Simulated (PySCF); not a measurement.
**One shape, several levels: F2 (fluorine)**

Wanted: a comparison of 5 runs (HF/6-311+G**, HF/cc-pVTZ, PBE0/def2-SVP, M06-2X/cc-pVTZ, CCSD(T)/pcseg-2) of F2 (fluorine). The job is set up through a Python script.

Program for the calculation: PySCF 2.14.0.

**What is known from experiment.**

The values below, for gaseous F₂ in its electronic ground state, are compiled in reference works and serve as a guide rather than as fine tests. The bond dissociation energy is given as 37.8 kcal/mol at 298 K [1], 156 kJ/mol [3] and 1.66 eV [2]. The last exceeds the usual zero-kelvin value of 1.60 eV by about the zero-point energy. A static calculation without spin–orbit coupling gives a well deeper than the zero-kelvin dissociation energy by about 0.09 eV: some 0.06 eV is zero-point energy, and 0.03 eV comes from the spin–orbit lowering of the two separated atoms. The dissociation enthalpy at 298 K lies about 0.04 eV above the zero-kelvin value.

The equilibrium bond length is 1.4119 Å from Raman spectroscopy [4], also listed as 1.41 Å [2]. An old value of 1.435 Å [5] is too long. The rotational constant, 0.89 cm⁻¹ [9], agrees with the shorter distance; the longer one would give about 0.86 cm⁻¹.

For the stretching vibration, the harmonic constant is 916.6 cm⁻¹ [2], and this is the number to set beside a harmonic calculation. An older value of 892 cm⁻¹ [8] lies near the observed fundamental, which anharmonicity places some 20 cm⁻¹ below the harmonic constant.

The first ionisation energy is 15.686 eV [2] or, rounded, 15.7 eV [6]; an old value of 15.83 eV [7] is high against the usual 15.7 eV. The electron affinity is 2.96 eV [10], an older value slightly below the usual 3.0–3.1 eV. It is to be compared with a calculation in which the anion is relaxed to its own, much longer bond length. The polarizability volume is 1.3 Å³ [11], a rounded older value.

Sources

[1] a printed reference work, on bond dissociation energies of gaseous molecules
[2] a printed reference work, on atomic polarizabilities and spectroscopic constants of diatomic molecules
[3] a printed reference work, on preparation and properties of halogen fluorides
[4] a printed reference work, on bond lengths and angles of gas-phase inorganic molecules
[5] a printed reference work, on semiempirical orbital calculations compared with observed diatomic molecules
[6] a printed reference work, on Hartree-Fock wave functions of diatomic molecules
[7] a printed reference work, on ionisation energies of atoms and small molecules
[8] a printed reference work, on real-space finite-difference calculations of diatomic molecules
[9] a printed reference work, on rotational energy levels and spectroscopy of linear molecules
[10] a printed reference work, on molecular dipole moments, polarizabilities and electron affinities
[11] a printed reference work, on intermolecular forces, dipole moments and molecular polarizabilities

The runs below aren't set against these values.

**1. The system as given**

F2: 2 atoms, total charge 0, spin state singlet. SMILES: `FF`. The coordinates come from a PBE0-D4/def2-TZVP relaxation.

Bond lengths: F1–F2 1.376 Å.

**2. Energy and gradient at HF/6-311+G(d,p) (run 1)**

calc.py reads:

```python
from pyscf import gto

mol = gto.Mole()
mol.atom = 'F -0.583900 0.212400 -0.295000; F 0.583900 -0.212400 0.295000'
mol.max_memory = 1860
mol.charge = 0
mol.verbose = 4
mol.basis = '6-311+g**'
mol.build()

mf = mol.RHF()
mf.conv_tol = 1e-10
mf.kernel()
if not mf.converged:
    mf = mf.newton().run(mf.mo_coeff, mf.mo_occ)

etot = mf.e_tot
print(f'total energy: {etot:.8f} hartree')
grad = mf.nuc_grad_method().kernel()
mf.analyze()
```

Started as:

```console
OMP_NUM_THREADS=1 python calc.py
```

The log of the run:

```text
PySCF version 2.14.0

[INPUT] num. atoms = 2
[INPUT] num. electrons = 18
[INPUT] charge = 0
[INPUT] spin (= nelec alpha-beta = 2S) = 0
[INPUT] symmetry False subgroup None
[INPUT] Mole.unit = angstrom
[INPUT] Symbol           X                Y                Z      unit          X                Y                Z       unit  Magmom
[INPUT]  1 F     -0.583900000000   0.212400000000  -0.295000000000 AA   -1.103411084134   0.401377828858  -0.557469206747 Bohr   0.0
[INPUT]  2 F      0.583900000000  -0.212400000000   0.295000000000 AA    1.103411084134  -0.401377828858   0.557469206747 Bohr   0.0

nuclear repulsion = 31.1594507629376
number of shells = 20
number of NR pGTOs = 70
number of NR cGTOs = 44
basis = 6-311+g**
ecp = {}

[... 46 lines left out ...]
Total Energy =                        -198.735415857515932
[... 8 lines left out ...]
MO #2   energy= -26.4337586494946  occ= 2
[... 6 lines left out ...]
MO #9   energy= -0.666428663631428 occ= 2
[... 6 lines left out ...]
MO #16  energy= 0.35442409654298   occ= 0
[... 6 lines left out ...]
MO #23  energy= 1.55598832413733   occ= 0
[... 6 lines left out ...]
MO #30  energy= 4.10534162145801   occ= 0
[... 6 lines left out ...]
MO #37  energy= 6.62868275441261   occ= 0
[... 6 lines left out ...]
MO #44  energy= 68.613374934063    occ= 0
[... 49 lines left out ...]
Dipole moment(X, Y, Z, Debye):  0.00000, -0.00000,  0.00000
```

Run time: 2.6 s. Hardware: 1 thread of Intel Xeon at 2.50GHz (Skylake/Cascade Lake), shared host; peak memory 0.12 GiB.

**3. Energy and forces at HF/cc-pVTZ (run 2)**

job.py reads:

```python
import pyscf.grad
from pyscf import gto

mol = gto.Mole()
mol.atom = '''
F     -1.103411     0.401378    -0.557469
F      1.103411    -0.401378     0.557469
'''
mol.charge = 0
mol.basis = 'cc-pvtz'
mol.max_memory = 1860
mol.verbose = 3
mol.unit = 'bohr'
mol.spin = 0
mol.build()

mf = mol.RHF()
mf.conv_tol = 1e-10
mf.kernel()
if not mf.converged:
    mf = mf.newton().run(mf.mo_coeff, mf.mo_occ)

e_tot = mf.e_tot
print('Final energy', e_tot)
grad = mf.Gradients().kernel()
mf.analyze()
```

Started as:

```console
OMP_NUM_THREADS=1 python job.py
```

The log of the run:

```text
converged SCF energy = -198.756013310887
Final energy -198.75601331088694
--------------- RHF gradients ---------------
         x                y                z
0 F    -0.0374276963     0.0136147400    -0.0189093460
1 F     0.0374276963    -0.0136147400     0.0189093460
----------------------------------------------
**** MO energy ****
MO #1   energy= -26.425195514223   occ= 2
MO #2   energy= -26.4249403644083  occ= 2
MO #3   energy= -1.7832281884831   occ= 2
MO #4   energy= -1.48707825351226  occ= 2
MO #5   energy= -0.816977627997009 occ= 2
MO #6   energy= -0.816977627997004 occ= 2
MO #7   energy= -0.763550885021365 occ= 2
MO #8   energy= -0.657170898018364 occ= 2
MO #9   energy= -0.65717089801835  occ= 2
MO #10  energy= 0.123754103040891  occ= 0
MO #11  energy= 0.834235401275777  occ= 0
MO #12  energy= 0.870764545014522  occ= 0
MO #13  energy= 0.870764545014558  occ= 0
MO #14  energy= 0.975008242353603  occ= 0
MO #15  energy= 0.999704707590872  occ= 0
MO #16  energy= 0.999704707590894  occ= 0
MO #17  energy= 1.16700778515744   occ= 0
MO #18  energy= 1.7521440797602    occ= 0
MO #19  energy= 1.88235922062757   occ= 0
MO #20  energy= 1.88235922062759   occ= 0
MO #21  energy= 2.07625538060048   occ= 0
MO #22  energy= 2.0762553806005    occ= 0
MO #23  energy= 2.3350604285477    occ= 0
MO #24  energy= 2.33506042854772   occ= 0
MO #25  energy= 2.44182303818956   occ= 0
MO #26  energy= 2.86180845427285   occ= 0
MO #27  energy= 2.86180845427287   occ= 0
MO #28  energy= 3.30925172968331   occ= 0
MO #29  energy= 4.80402607752126   occ= 0
MO #30  energy= 4.8954156962184    occ= 0
MO #31  energy= 4.89541569621841   occ= 0
MO #32  energy= 5.09160168975161   occ= 0
MO #33  energy= 5.09160168975164   occ= 0
MO #34  energy= 5.82752268512653   occ= 0
MO #35  energy= 6.84856181084313   occ= 0
MO #36  energy= 6.84856181084314   occ= 0
MO #37  energy= 6.88436096121734   occ= 0
MO #38  energy= 7.11462785173108   occ= 0
MO #39  energy= 7.11462785173109   occ= 0
MO #40  energy= 7.31190076813358   occ= 0
MO #41  energy= 7.31190076813359   occ= 0
MO #42  energy= 7.34861966789826   occ= 0
MO #43  energy= 7.3486196678983    occ= 0
MO #44  energy= 7.4665388004282    occ= 0
MO #45  energy= 7.46653880042821   occ= 0
MO #46  energy= 7.87750921681716   occ= 0
MO #47  energy= 7.87750921681718   occ= 0
MO #48  energy= 8.23411667499554   occ= 0
MO #49  energy= 8.7033683853387    occ= 0
MO #50  energy= 8.70336838533872   occ= 0
MO #51  energy= 8.72167388622971   occ= 0
MO #52  energy= 8.72167388622974   occ= 0
MO #53  energy= 8.86631478262118   occ= 0
MO #54  energy= 8.86631478262122   occ= 0
MO #55  energy= 9.0071680033007    occ= 0
MO #56  energy= 9.40910633888055   occ= 0
MO #57  energy= 9.40910633888057   occ= 0
MO #58  energy= 10.0402984605985   occ= 0
MO #59  energy= 10.1932354657919   occ= 0
MO #60  energy= 11.0286844775991   occ= 0
 ** Mulliken atomic charges  **
charge of    0F =      0.00000
charge of    1F =     -0.00000
Dipole moment(X, Y, Z, Debye):  0.00000, -0.00000,  0.00000
```

Run time: 4.2 s. Hardware: 1 thread of Intel Xeon at 2.50GHz (Skylake/Cascade Lake), shared host; peak memory 0.13 GiB.

Run 3 isn't shown in full; the table further down has it.

**4. Energy and gradient at M06-2X/cc-pVTZ (run 4)**

start.xyz reads:

```xyz
2
F2
F     -0.583900     0.212400    -0.295000
F      0.583900    -0.212400     0.295000
```

calc.py reads:

```python
import pyscf.grad
from pyscf import gto, dft

mol = gto.M(
    atom='start.xyz',
    basis='cc-pvtz',
    verbose=4,
    spin=0,
    max_memory=1860,
)

mf = dft.RKS(mol)
mf.xc = 'm06-2x'
mf.grids.level = 5
mf.conv_tol = 1e-10
mf.kernel()
if not mf.converged:
    mf = mf.newton().run(mf.mo_coeff, mf.mo_occ)

energy = mf.e_tot
print('E = %.10f Eh' % energy)
grad = mf.Gradients().kernel()
mf.analyze()
```

Started as:

```console
OMP_NUM_THREADS=1 python calc.py
```

The log of the run:

```text
PySCF version 2.14.0

[INPUT] num. atoms = 2
[INPUT] num. electrons = 18
[INPUT] charge = 0
[INPUT] spin (= nelec alpha-beta = 2S) = 0
[INPUT] symmetry False subgroup None
[INPUT] Mole.unit = angstrom
[INPUT] Symbol           X                Y                Z      unit          X                Y                Z       unit  Magmom
[INPUT]  1 F     -0.583900000000   0.212400000000  -0.295000000000 AA   -1.103411084134   0.401377828858  -0.557469206747 Bohr   0.0
[INPUT]  2 F      0.583900000000  -0.212400000000   0.295000000000 AA    1.103411084134  -0.401377828858   0.557469206747 Bohr   0.0

nuclear repulsion = 31.1594507629376
number of shells = 18
number of NR pGTOs = 84
number of NR cGTOs = 60
basis = cc-pvtz
ecp = {}

[... 63 lines left out ...]
Nuclear Repulsion Energy =              31.159450762937578
[... 9 lines left out ...]
MO #4   energy= -1.24663060942243  occ= 2
[... 7 lines left out ...]
MO #12  energy= 0.718774524393156  occ= 0
[... 7 lines left out ...]
MO #20  energy= 1.65652177280595   occ= 0
[... 7 lines left out ...]
MO #28  energy= 3.01727902655126   occ= 0
[... 7 lines left out ...]
MO #36  energy= 6.39886133303656   occ= 0
[... 7 lines left out ...]
MO #44  energy= 6.99869597157228   occ= 0
[... 7 lines left out ...]
MO #52  energy= 8.17894008557259   occ= 0
[... 7 lines left out ...]
MO #60  energy= 10.4355430698212   occ= 0
[... 65 lines left out ...]
Dipole moment(X, Y, Z, Debye): -0.00000,  0.00000, -0.00000
```

It took 14 s on 1 thread of Intel Xeon at 2.50GHz (Skylake/Cascade Lake), shared host; peak memory 0.59 GiB.

**5. A single-point energy at CCSD(T)/pcseg-2 (run 5)**

run.py reads:

```python
from pyscf import gto, scf, cc

mol = gto.M(
    atom=[
    ('F', (-0.583900, 0.212400, -0.295000)),
    ('F', (0.583900, -0.212400, 0.295000)),
],
    max_memory=1860,
    basis='pcseg-2',
    verbose=4,
)

myscf = scf.RHF(mol)
myscf.conv_tol = 1e-10
myscf.kernel()
if not myscf.converged:
    myscf = myscf.newton().run(myscf.mo_coeff, myscf.mo_occ)

mycc = cc.CCSD(myscf, frozen=2)
mycc.kernel()
e_t = mycc.ccsd_t()
etot = mycc.e_tot + e_t
print('E(%s) = %.9f' % ('CCSD(T)', etot))
myscf.analyze()
```

Started as:

```console
OMP_NUM_THREADS=1 python run.py
```

The log of the run:

```text
PySCF version 2.14.0

[INPUT] num. atoms = 2
[INPUT] num. electrons = 18
[INPUT] charge = 0
[INPUT] spin (= nelec alpha-beta = 2S) = 0
[INPUT] symmetry False subgroup None
[INPUT] Mole.unit = angstrom
[INPUT] Symbol           X                Y                Z      unit          X                Y                Z       unit  Magmom
[INPUT]  1 F     -0.583900000000   0.212400000000  -0.295000000000 AA   -1.103411084134   0.401377828858  -0.557469206747 Bohr   0.0
[INPUT]  2 F      0.583900000000  -0.212400000000   0.295000000000 AA    1.103411084134  -0.401377828858   0.557469206747 Bohr   0.0

nuclear repulsion = 31.1594507629376
number of shells = 8
number of NR pGTOs = 92
number of NR cGTOs = 60
basis = pcseg-2
ecp = {}

[... 68 lines left out ...]
One-electron Energy =                 -340.165209461408722
[... 10 lines left out ...]
MO #6   energy= -0.81990483006715  occ= 2
[... 8 lines left out ...]
MO #15  energy= 0.656495219650402  occ= 0
[... 8 lines left out ...]
MO #24  energy= 2.21660401227519   occ= 0
[... 8 lines left out ...]
MO #33  energy= 3.36588775014179   occ= 0
[... 8 lines left out ...]
MO #42  energy= 4.76080562692174   occ= 0
[... 8 lines left out ...]
MO #51  energy= 7.94596310634544   occ= 0
[... 8 lines left out ...]
MO #60  energy= 10.3385516314329   occ= 0
[... 65 lines left out ...]
Dipole moment(X, Y, Z, Debye):  0.00000, -0.00000,  0.00000
```

Run time: 8.1 s. Hardware: 1 thread of Intel Xeon at 2.50GHz (Skylake/Cascade Lake), shared host; peak memory 0.2 GiB.

**6. The series**

| run | level | integration grid | task | energy (Eh) | dipole moment (D) of the reference | HOMO energy (eV) | LUMO energy (eV) | wall time |
| --- | --- | --- | --- | --- | --- | --- | --- | --- |
| 1 | HF/6-311+G** | – | gradient | -198.735416 | 0.00 | -18.13 | 2.41 | 2.6 s |
| 2 | HF/cc-pVTZ | – | gradient | -198.756013 | 0.00 | -17.88 | 3.37 | 4.2 s |
| 3 | PBE0/def2-SVP | 5 | gradient | -199.155661 | 0.00 | -11.30 | -2.84 | 5.4 s |
| 4 | M06-2X/cc-pVTZ | 5 | gradient | -199.514731 | 0.00 | -13.94 | -1.26 | 14 s |
| 5 | CCSD(T)/pcseg-2 | – | energy | -199.281774 | 0.00 | -17.96 | 2.99 | 8.1 s |

**7. Summary of results**

| quantity | value |
| --- | --- |
| run 5: total energy | -199.28177 Eh |
| run 5: dipole moment (Hartree–Fock density) | 0.00 D |
| run 5: HOMO energy (Hartree–Fock orbitals) | -17.96 eV |
| run 5: LUMO energy (Hartree–Fock orbitals) | 2.99 eV |
| run 5: HOMO–LUMO gap (Hartree–Fock orbitals) | 20.95 eV |
| run 5: correlation energy (2 core orbitals frozen) | -523.7 mEh |
| run 5: (T) correction | -16.46 mEh |
| run 5: T1 diagnostic | 0.012 |

**Reading.** Over runs 1, 2, 3, 4 the HOMO–LUMO gap runs from 8.45 eV (PBE0/def2-SVP) to 21.25 eV (HF/cc-pVTZ). The two ends differ in method and basis. Totals of different functionals can't be ranked against each other. All runs together took 35 s, the longest 14 s.
